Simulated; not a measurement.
**SbH₃: energies up the ladder**

One table from this session's results is given with a row withheld; the runs are named, their logs left out.

Method: the levels named in each step.

## The structure to begin with

Bond lengths: Sb1–H2 1.684 Å, Sb1–H3 1.684 Å, Sb1–H4 1.684 Å. Angles: H2–Sb1–H3 88.9°, H2–Sb1–H4 88.8°, H3–Sb1–H4 88.8°.

Coordinates:

```xyz
4

Sb    0.0001   -0.0003    0.0240
H    -0.8807   -1.0337   -0.9722
H    -0.4735    1.2894   -0.9501
H     1.3336   -0.2240   -0.9802
```

The first run:

input.yaml reads:

```yaml
crystal:
  periodic: [false, false, false]
  atoms:
    - { symbol: Sb, position_ang: [0.00028235, 2.946e-05, 0.00106558] }
    - { symbol: H, position_ang: [-0.91295459, -1.0718666, -0.964863] }
    - { symbol: H, position_ang: [-0.49115751, 1.33619443, -0.94187535] }
    - { symbol: H, position_ang: [1.38342975, -0.2329673, -0.97289724] }
basis:
  gaussian: { orbitals: def2-TZVPP }
hamiltonian:
  xc: pbe0
  dispersion: d4
phonons: {}
```

Run with:

```
> dft run input.yaml --threads 2 --pin off --max-ram 5120MiB --backend cpu --events-out ev --progress --plain --runs-dir out
```

Among the steps run: Frequencies, PBE0-D4/def2-TZVPP; Single point, PBE-D4/def2-TZVPP; Single point, r2SCAN-D4/def2-TZVPP; Single point, B3LYP-D4/def2-TZVPP; Single point, wB97M-V/def2-TZVPP; Single point, B2PLYP/def2-TZVPP; Single point, LDA/def2-TZVPP; Single point, PBE0-D4/def2-SVP; Single point, PBE-D4/def2-SVP; Single point, CCSD(T)/def2-TZVPP; Single point, CCSD(T)/def2-QZVPP; The cation of multiplicity 2 at the same geometry, PBE0-D4/def2-TZVPP; The cation of multiplicity 2 at the same geometry, PBE-D4/def2-TZVPP; The cation of multiplicity 2 at the same geometry, r2SCAN-D4/def2-TZVPP; The cation of multiplicity 2 at the same geometry, B3LYP-D4/def2-TZVPP; The cation of multiplicity 2 at the same geometry, wB97M-V/def2-TZVPP; The cation of multiplicity 2 at the same geometry, B2PLYP/def2-TZVPP; The cation of multiplicity 2 at the same geometry, CCSD(T)/def2-TZVPP; The cation of multiplicity 2 at the same geometry, CCSD(T)/def2-QZVPP.

One of the session's tables, all rows but one given; the rest of the session is left out.

```
               level  vertical ionisation energy (eV)
   PBE-D4/def2-TZVPP                            9.865
r2SCAN-D4/def2-TZVPP                            9.883
 B3LYP-D4/def2-TZVPP                           10.024
  wB97M-V/def2-TZVPP                            9.876
   B2PLYP/def2-TZVPP                                ?
  CCSD(T)/def2-TZVPP                            9.900
  CCSD(T)/def2-QZVPP                            9.968
         CCSD(T)/CBS                           10.021
```

Q: Estimate the row for B2PLYP/def2-TZVPP from the others.

The run gave: vertical ionisation energy (eV): 9.925. In the column «vertical ionisation energy (eV)» it lies between CCSD(T)/def2-TZVPP (9.900) and CCSD(T)/def2-QZVPP (9.968).

Cost: 19 of the runs behind this (inputs of 4 atoms) took 0.44 to 58 s of wall time each (median 2.7 s), on 2 threads of Arm Neoverse N1. Among them: PBE-D4/def2-SVP single point, 0.44 s; PBE0-D4/def2-SVP single point, 0.72 s; B3LYP-D4/def2-TZVPP single point, 1 s; r2SCAN-D4/def2-TZVPP single point, 2.1 s; wB97M-V/def2-TZVPP single point, 3.8 s; CCSD(T)/def2-QZVPP single point, 19 s. Each time covers all that its run computed. The hosts were shared, and the program was a development build.
